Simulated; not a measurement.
# SrCa and its elements: formation energy from the elements from a Python script

All numbers are computed with the Python package of the program. Level of theory: DFT PBEsol, plane waves, PAW.

## (1) The structure

SrCa R-3m: Symmetry: R-3m, No. 166, trigonal system. Conventional cell: a = 4.135 Å, b = 4.135 Å, c = 20.205 Å, α = 90.00°, β = 90.00°, γ = 120.00°. Around Sr (site symmetry -3m) lie 6 Ca at 4.13 Å and 6 Sr at 4.13 Å. Ca (site symmetry -3m) is surrounded by 6 Sr at 4.13 Å and 6 Ca at 4.13 Å.

Sr Fm-3m: Symmetry: Fm-3m, No. 225, cubic system. The conventional cell has a = 6.085 Å, b = 6.085 Å, c = 6.085 Å, α = 90.00°, β = 90.00°, γ = 90.00°. Sr (site symmetry m-3m) has 12 Sr at 4.30 Å as nearest neighbours.

Ca Fm-3m: Symmetry: Fm-3m, No. 225, cubic system. Conventional cell: a = 5.588 Å, b = 5.588 Å, c = 5.588 Å, α = 90.00°, β = 90.00°, γ = 90.00°. Ca (site symmetry m-3m) is surrounded by 12 Ca at 3.95 Å.

No structure file is read: the coordinates are typed or built in the script.

## (2) The code

File formation_srca.py:

```python
"""Heat of formation of SrCa at zero temperature, after relaxing cells and atoms."""

from collections import Counter
import logging
import sys
import warnings

import dft as az
import numpy as np

logging.basicConfig(stream=sys.stdout, format="[%(levelname)s] %(message)s")
log = logging.getLogger("run")
log.setLevel(logging.INFO)

PHASES = {
    "SrCa": (
        [(2.06737, 1.1936, 6.73499), (-2.06737, 1.1936, 6.73499), (0.0, -2.3872, 6.73499)],
        [
            ("Sr", (0.5, 0.5, 0.5)),
            ("Ca", (0.0, 0.0, 0.0)),
        ],
    ),
    "Sr": (
        [(0.0, 3.04235, 3.04235), (3.04235, 0.0, 3.04235), (3.04235, 3.04235, 0.0)],
        [
            ("Sr", (0.0, 0.0, 0.0)),
        ],
    ),
    "Ca": (
        [(0.0, 2.7942, 2.7942), (2.7942, 0.0, 2.7942), (2.7942, 2.7942, 0.0)],
        [
            ("Ca", (0.0, 0.0, 0.0)),
        ],
    ),
}


def build(vectors, sites):
    crystal = az.Crystal(lattice=az.Lattice.of(vectors))
    for symbol, position in sites:
        crystal = crystal.atom(symbol, position)
    return crystal


def solve(name, crystal):
    calc = (
        crystal.calculation()
        .functional("PBEsol")
        .basis(510)
        .kpoints(spacing=0.27)
        .occupations("gaussian", width=0.1)
        .stress()
    )
    calc = calc.relax(force_tolerance=0.03, cell=True)
    return calc.run()


def counts(outcome):
    return Counter(site.symbol for site in outcome.lattice.sites)

def formation_energy(outcome, mu):
    n = counts(outcome)
    return (outcome.report["energy_sigma0_ev"] - sum(k * mu[element] for element, k in n.items())) / sum(n.values())


def volume_per_atom(outcome):
    return abs(np.linalg.det(outcome.lattice.cell_ang)) / len(outcome.lattice.sites)


def main() -> None:
    warnings.simplefilter("ignore", az.DeckWarning)

    phases = {name: build(*cell) for name, cell in PHASES.items()}

    done = {}
    for name, crystal in phases.items():
        done[name] = solve(name, crystal)
        log.info(f"{name}: {done[name].report['energy_sigma0_ev']:.4f} eV, {len(done[name].lattice.sites)} atoms")

    # chemical potentials of the elements at zero temperature
    references = {"Sr": "Sr", "Ca": "Ca"}
    mu = {element: done[name].report["energy_sigma0_ev"] / len(done[name].lattice.sites) for element, name in references.items()}

    target = done["SrCa"]
    heat = formation_energy(target, mu)
    rows = [(name, len(o.lattice.sites), volume_per_atom(o), formation_energy(o, mu)) for name, o in done.items()]
    log.info("| phase | atoms | V (A^3/atom) | E_form (eV/atom) |")
    log.info("| --- | --- | --- | --- |")
    for row in rows:
        log.info(f"| {row[0]} | {row[1]:d} | {row[2]:.3f} | {row[3]:.4f} |")


if __name__ == "__main__":
    main()
```

## (3) The calls as engine input

The package turns the script's settings into the engine's input (first run):

```yaml
crystal:
  lattice:
    - [2.06737, 1.1936, 6.73499]
    - [-2.06737, 1.1936, 6.73499]
    - [0.0, -2.3872, 6.73499]
  atoms:
    - { symbol: Sr, position: [0.5, 0.5, 0.5] }
    - { symbol: Ca, position: [0.0, 0.0, 0.0] }
basis:
  ecutwfc: 510.0
kpoints:
  mp_grid:
    kspacing: 0.27
hamiltonian:
  xc: pbesol
scf:
  occupations:
    method: gaussian
    width: 0.1
relax:
  f_tol: 0.03
  cell: {}
output:
  stress: true
```

## (4) The run

Started as:

```console
> python formation_srca.py
```

**Question.** How long does this script take on 1 thread of Arm Neoverse V2, shared host, and how much memory does it need?

About 22 s, with a peak of 0.47 GiB.
